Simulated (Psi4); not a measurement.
# GeO (SMILES [O]=[Ge]) at CAM-B3LYP/cc-pVDZ (sweep point 8)

What is the vertical ionisation energy of GeO at CAM-B3LYP/cc-pVDZ (sweep point 8)? 

The results are computed with Psi4 1.11.

4 further runs of the same task are left out: 2 for a known fault of the program, 2 set aside as unsound or not needed.

**What is known from experiment.**

Germanium monoxide is a closed-shell diatomic with ten valence electrons, isovalent with CO and SiO, and it has a short, strong and polar multiple bond.

The equilibrium Ge–O distance in the X ¹Σ⁺ ground state, compiled from spectroscopy, is 1.625 Å [2]. Two other reference works give 1.651 Å [3] and 1.650 Å [4] for the gaseous molecule. These are old values, too long by about 0.03 Å, and the shorter distance is the one to set beside a computed equilibrium geometry.

The harmonic wavenumber ωₑ of the ground state is 986.49 cm⁻¹, also a compiled spectroscopic value [2]. The observed stretching fundamental of ⁷⁴Ge¹⁶O in an inert gas matrix is 973 cm⁻¹ [5]. The two are different quantities: anharmonicity lowers the fundamental by roughly 9 cm⁻¹, and the matrix can shift it further. A harmonic calculation therefore belongs beside ωₑ.

For the strength of the bond, reference works give 669 kJ/mol [6] and, in an older compilation, a dissociation energy of 6.89 eV [7]; on a common scale they differ by about 4 kJ/mol. Both are somewhat higher than the later accepted value of roughly 660 kJ/mol. The polarity of the bond appears in a total dipole moment of 3.282 D for the gaseous molecule [1].

The compiled standard entropy of the gas, 219.91 J/(mol K) [8], is an old value, lower than later tables by about 4 J/(mol K).

Sources

[1] a printed reference work, on electric dipole moments of small molecules
[2] a printed reference work, on spectroscopic constants of ground-state diatomic molecules
[3] a printed reference work, on bond energies and lengths of gaseous monoxides
[4] a printed reference work, on bond properties of heteronuclear diatomic molecules
[5] a printed reference work, on vibrational frequencies of diatomic molecules and radicals
[6] a printed reference work, on melting points, boiling points and bond dissociation energies
[7] a printed reference work, on electron affinities and diatomic molecule dissociation energies
[8] a printed reference work, on germanium electrode potentials and thermodynamic data

This is context; the session makes no direct comparison.

### 1 Starting point

GeO has 2 atoms, charge 0, and is taken as a singlet. As SMILES, `[O]=[Ge]`. Geometry: a GFN2-xTB relaxation, a rough one for these elements and not checked as a minimum.

Bond lengths: O1–Ge2 1.576 Å.

### 2 The energy at CAM-B3LYP/cc-pVDZ (sweep point 8)

calc.dat reads:

```
memory 1.6 GB

molecule {
  0 1
  O      0.000000     0.000000     0.000000
  Ge     0.000000     0.000000     1.576490
  units angstrom
  symmetry c1
}

set {
  basis cc-pVDZ
  puream true
  scf_type pk
  dft_radial_points 99
  dft_spherical_points 590
}

e, wfn = energy('cam-b3lyp', return_wfn=True)
print_variables()
```

Run with:

```console
$ psi4 -i calc.dat -o calc.out -n 1
```

calc.out:

```text
[...]
  Running in c1 symmetry.
[...]
  Nuclear repulsion =   85.931002373323025
[...]
  Multiplicity = 1
[...]
  Nalpha       = 20
  Nbeta        = 20
[...]
    Number of basis functions: 41
[...]
   @RKS iter   1: -2151.91734888283781   -3.64173e+00   2.20167e-02 DIIS/ADIIS
[...]
   @RKS iter   8: -2152.28913147700996   -5.58566e-09   5.28448e-07 DIIS
[...]
    Orbital Energies [Eh]
    ---------------------
    Doubly Occupied:
       1A   -398.862970     2A    -49.901476     3A    -44.425820
       4A    -44.425820     5A    -44.422271     6A    -19.198670
       7A     -6.330433     8A     -4.504758     9A     -4.504758
      10A     -4.496938    11A     -1.332124    12A     -1.323366
      13A     -1.323366    14A     -1.317887    15A     -1.317887
      16A     -1.000067    17A     -0.521549    18A     -0.381089
      19A     -0.381089    20A     -0.357130
[...]
  @RKS Final Energy: -2152.28913147700996
   => Energetics <=
    Nuclear Repulsion Energy =             85.9310023733230253
    One-Electron Energy =               -3168.7412080532894834
    Two-Electron Energy =                 998.6748934451201194
    DFT Exchange-Correlation Energy =     -68.1538192421630811
    Empirical Dispersion Energy =           0.0000000000000000
    VV10 Nonlocal Energy =                  0.0000000000000000
    Total Energy =                      -2152.2891314770095050
[...]
 Multipole Moments:
 ------------------------------------------------------------------------------------
     Multipole            Electronic (a.u.)      Nuclear  (a.u.)        Total (a.u.)
 ------------------------------------------------------------------------------------
 L = 1.  Multiply by 2.5417464519 to convert [e a0] to [Debye]
 Dipole X            :         -0.0000000            0.0000000           -0.0000000
 Dipole Y            :         -0.0000000            0.0000000           -0.0000000
 Dipole Z            :          3.7733831           -2.6350897            1.1382934
 Magnitude           :                                                    1.1382934
[...]
```

It took 14 s on 1 thread of Intel Xeon Platinum 8259CL at 2.50GHz (Skylake/Cascade Lake), shared host; peak memory 0.53 GiB.

### 3 The doublet cation

calc.inp reads:

```
memory 1.6 GB

molecule mol {
  1 2
  O      0.000000     0.000000     0.000000
  Ge     0.000000     0.000000     1.576490
  units angstrom
  symmetry c1
}

set reference uks
set puream true
set scf_type pk
set dft_radial_points 99
set dft_spherical_points 590
set maxiter 150

result, w = energy("cam-b3lyp/cc-pVDZ", return_wfn=True)
```

Run with:

```console
$ psi4 -n 1 calc.inp calc.out
```

calc.out:

```text
[...]
  Running in c1 symmetry.
[...]
  Nuclear repulsion =   85.931002373323025
[...]
  Multiplicity = 2
[...]
  Nalpha       = 20
  Nbeta        = 19
[...]
    Number of basis functions: 41
[...]
   @UKS iter   1: -2151.57038578820175   -3.29477e+00   2.17557e-02 DIIS/ADIIS
[...]
   @UKS iter  11: -2151.88074052836828   -2.41544e-08   3.29897e-07 DIIS
[...]
   @S^2 Observed:                7.611710872E-01
[...]
    Orbital Energies [Eh]
    ---------------------
    Alpha Occupied:
       1A   -399.226168     2A    -50.260608     3A    -44.784643
       4A    -44.784643     5A    -44.783592     6A    -19.565636
       7A     -6.688543     8A     -4.860606     9A     -4.859797
      10A     -4.859797    11A     -1.695743    12A     -1.676950
      13A     -1.676950    14A     -1.675789    15A     -1.675789
      16A     -1.359749    17A     -0.877336    18A     -0.715545
      19A     -0.715545    20A     -0.714279
    Alpha Virtual:
      21A     -0.309195    22A     -0.309195    23A     -0.159542
      24A      0.022436    25A      0.093145    26A      0.093145
[...]
  @UKS Final Energy: -2151.88074052836828
   => Energetics <=
    Nuclear Repulsion Energy =             85.9310023733230253
    One-Electron Energy =               -3154.7219082028732373
    Two-Electron Energy =                 984.8663838981804020
    DFT Exchange-Correlation Energy =     -67.9562185969984256
    Empirical Dispersion Energy =           0.0000000000000000
    VV10 Nonlocal Energy =                  0.0000000000000000
    Total Energy =                      -2151.8807405283682783
[...]
 Multipole Moments:
 ------------------------------------------------------------------------------------
     Multipole            Electronic (a.u.)      Nuclear  (a.u.)        Total (a.u.)
 ------------------------------------------------------------------------------------
 L = 1.  Multiply by 2.5417464519 to convert [e a0] to [Debye]
 Dipole X            :          0.0000000            0.0000000            0.0000000
 Dipole Y            :          0.0000000            0.0000000            0.0000000
 Dipole Z            :          3.7443029           -2.6350897            1.1092132
 Magnitude           :                                                    1.1092132
[...]
```

Run time: 16 s. Hardware: 1 thread of Intel Xeon Platinum 8259CL at 2.50GHz (Skylake/Cascade Lake), shared host; peak memory 0.53 GiB.

### 4 Outcome

At CAM-B3LYP/cc-pVDZ (sweep point 8):

| quantity | value |
| --- | --- |
| singlet GeO: total energy | -2152.28913 Eh |
| singlet GeO: dipole moment | 2.89 D |
| singlet GeO: HOMO energy | -9.72 eV |
| singlet GeO: LUMO energy | -0.56 eV |
| singlet GeO: HOMO–LUMO gap | 9.15 eV |
| doublet cation: total energy | -2151.88074 Eh |
| doublet cation: HOMO energy (highest over α and β) | -18.92 eV |
| doublet cation: LUMO energy (lowest over α and β) | -12.52 eV |
| doublet cation: ⟨S²⟩ | 0.761 |
| vertical ionisation energy (to the doublet cation) | 11.113 eV |

Removing an electron at fixed nuclei costs 11.11 eV (256 kcal/mol). The negative HOMO energy of the first species, 9.72 eV, lies 1.39 eV below that difference.
